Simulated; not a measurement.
# KCl: bands on a fine mesh, and optics

Aim: levels on a fine mesh, and what follows from them: optical spectra of independent particles, band edges or the Fermi surface. Runs: unnamed-code LAPW in place of Elk (LAPW).

Computed with the unnamed code (DFT LDA, all-electron LAPW, scalar-relativistic unless said, unless a step's input says otherwise).

### 1 Starting point

Symmetry: Fm-3m, No. 225, cubic system. The conventional cell has a = 6.293 Å, b = 6.293 Å, c = 6.293 Å, α = 90.00°, β = 90.00°, γ = 90.00°. K (site symmetry m-3m) is surrounded by 6 Cl at 3.15 Å. Cl (site symmetry m-3m) has 6 K at 3.15 Å as nearest neighbours.

Coordinates:

```cif
data_structure
_symmetry_space_group_name_H-M 'Fm-3m'
_symmetry_Int_Tables_number 225
_cell_length_a 6.2929
_cell_length_b 6.2929
_cell_length_c 6.2929
_cell_angle_alpha 90.000
_cell_angle_beta 90.000
_cell_angle_gamma 90.000
_cell_volume 249.21
loop_
_atom_site_label
_atom_site_type_symbol
_atom_site_symmetry_multiplicity
_atom_site_Wyckoff_symbol
_atom_site_fract_x
_atom_site_fract_y
_atom_site_fract_z
_atom_site_occupancy
K1 K 4 a 0.00000 0.00000 0.00000 1
Cl1 Cl 4 b 0.50000 0.00000 0.00000 1
```

Cartesian axes are those of the input's lattice vectors. The structure goes back to a database entry.

### 2 unnamed-code LAPW in place of Elk, fine mesh, LAPW

File input.yaml:

```yaml
crystal:
  lattice:
    - [0.0, 3.14647, 3.14647]
    - [3.14647, 0.0, 3.14647]
    - [3.14647, 3.14647, 0.0]
  atoms:
    - { symbol: K, position: [0.0, 0.0, 0.0] }
    - { symbol: Cl, position: [0.5, 0.5, 0.5] }
kpoints:
  mp_grid: { grid: [6, 6, 6] }
scf:
  occupations: { method: fixed }
hamiltonian:
  xc: lda
  pseudopotentials: { kind: all_electron, lapw: { basis_error: 0.001 } }
output:
  forces: true
  stress: true
  eigenvalues: true
  eigenstates:
    nscf_kmesh: { grid: [12, 12, 12] }
    de_dk: true
    e_range: [-9, 14.74955]
  optics:
    e_range: [0, 30]
    de: 0.2
    sigma: 0.15
    bands: { spectra_wanted_up_to: 30 }
    nscf_kmesh: { grid: [12, 12, 12] }
checkpoint:
  write: ck
  write_wavefunctions: false
```

Launch:

```bash
$ dft run input.yaml --threads 1 --pin off --max-ram 3072MiB --backend cpu --events-out ev --progress --plain --runs-dir out
```

### 3 unnamed-code LAPW in place of Elk, band extrema, LAPW

File input.yaml:

```yaml
crystal:
  lattice:
    - [0.0, 3.14647, 3.14647]
    - [3.14647, 0.0, 3.14647]
    - [3.14647, 3.14647, 0.0]
  atoms:
    - { symbol: K, position: [0.0, 0.0, 0.0] }
    - { symbol: Cl, position: [0.5, 0.5, 0.5] }
kpoints:
  mp_grid: { grid: [6, 6, 6] }
scf:
  occupations: { method: fixed }
hamiltonian:
  xc: lda
  pseudopotentials: { kind: all_electron, lapw: { basis_error: 0.001 } }
output:
  eigenstates:
    kpoints:
      - [0.0, 0.0, 0.0]
      - [0.0, 0.002503881, 0.002503881]
      - [0.0, 0.005007763, 0.005007763]
      - [0.0, 0.010015525, 0.010015525]
      - [0.002503881, 0.0, 0.002503881]
      - [0.005007763, 0.0, 0.005007763]
      - [0.010015525, 0.0, 0.010015525]
      - [0.002503881, 0.002503881, 0.0]
      - [0.005007763, 0.005007763, 0.0]
      - [0.010015525, 0.010015525, 0.0]
      - [0.001770511, 0.001770511, 0.003541023]
      - [0.003541023, 0.003541023, 0.007082046]
      - [0.007082046, 0.007082046, 0.014164091]
      - [0.002891233, 0.002891233, 0.002891233]
      - [0.005782466, 0.005782466, 0.005782466]
      - [0.011564932, 0.011564932, 0.011564932]
      - [-0.001022205, -0.001022205, 0.00204441]
      - [-0.00204441, -0.00204441, 0.004088821]
      - [-0.004088821, -0.004088821, 0.008177642]
      - [0.0, 0.0, 0.0]
      - [0.0, 0.002503881, 0.002503881]
      - [0.0, 0.005007763, 0.005007763]
      - [0.0, 0.010015525, 0.010015525]
      - [0.002503881, 0.0, 0.002503881]
      - [0.005007763, 0.0, 0.005007763]
      - [0.010015525, 0.0, 0.010015525]
      - [0.002503881, 0.002503881, 0.0]
      - [0.005007763, 0.005007763, 0.0]
      - [0.010015525, 0.010015525, 0.0]
      - [0.001770511, 0.001770511, 0.003541023]
      - [0.003541023, 0.003541023, 0.007082046]
      - [0.007082046, 0.007082046, 0.014164091]
      - [0.002891233, 0.002891233, 0.002891233]
      - [0.005782466, 0.005782466, 0.005782466]
      - [0.011564932, 0.011564932, 0.011564932]
      - [-0.001022205, -0.001022205, 0.00204441]
      - [-0.00204441, -0.00204441, 0.004088821]
      - [-0.004088821, -0.004088821, 0.008177642]
    de_dk: true
    e_range: [-3, 7.743784683966]
checkpoint:
  read: ck
  post_process_only: true
```

(Steps that only read results are left out.)

Q: Predict the outcome of this session. Wanted: gap; least direct gap; ε∞; strongest local maximum of Im εxx; peak of the loss function along x.

**Answer**, as computed:

| quantity | value |
| --- | --- |
| gap (LAPW) | 4.74 eV |
| least direct gap | 4.74 eV |
| ε∞ (xx, yy, zz) | 2.68, 2.68, 2.68 |
| strongest local maximum of Im εxx | 10.0 eV |
| peak of the loss function along x | 24.6 eV |

The gap is 4.74 eV, direct. It is a Kohn-Sham gap, and the spectra are not shifted. A measured gap of KCl is 8.68 eV (a printed reference work, monograph); the calculated 4.74 eV misses it by -45.3 %. The calculation has no temperature and no spin-orbit coupling. The spectra hold no excitons and no local fields. Cautions: semilocal gaps are low, and what follows the gap (onsets, screening, light masses) shifts with it.

**Sources of the measured values.**

A printed reference work, monograph reports, for a bulk crystal of KCl: band gap 8.68 eV.

Timing: of two timed runs behind this (inputs of 2 atoms), the shorter took 3.5 s of wall time and the longer 53 s, on one thread of Arm Neoverse V1. For example: LDA band structure, 53 s. The hosts were shared with other jobs. The unnamed code was a development build.
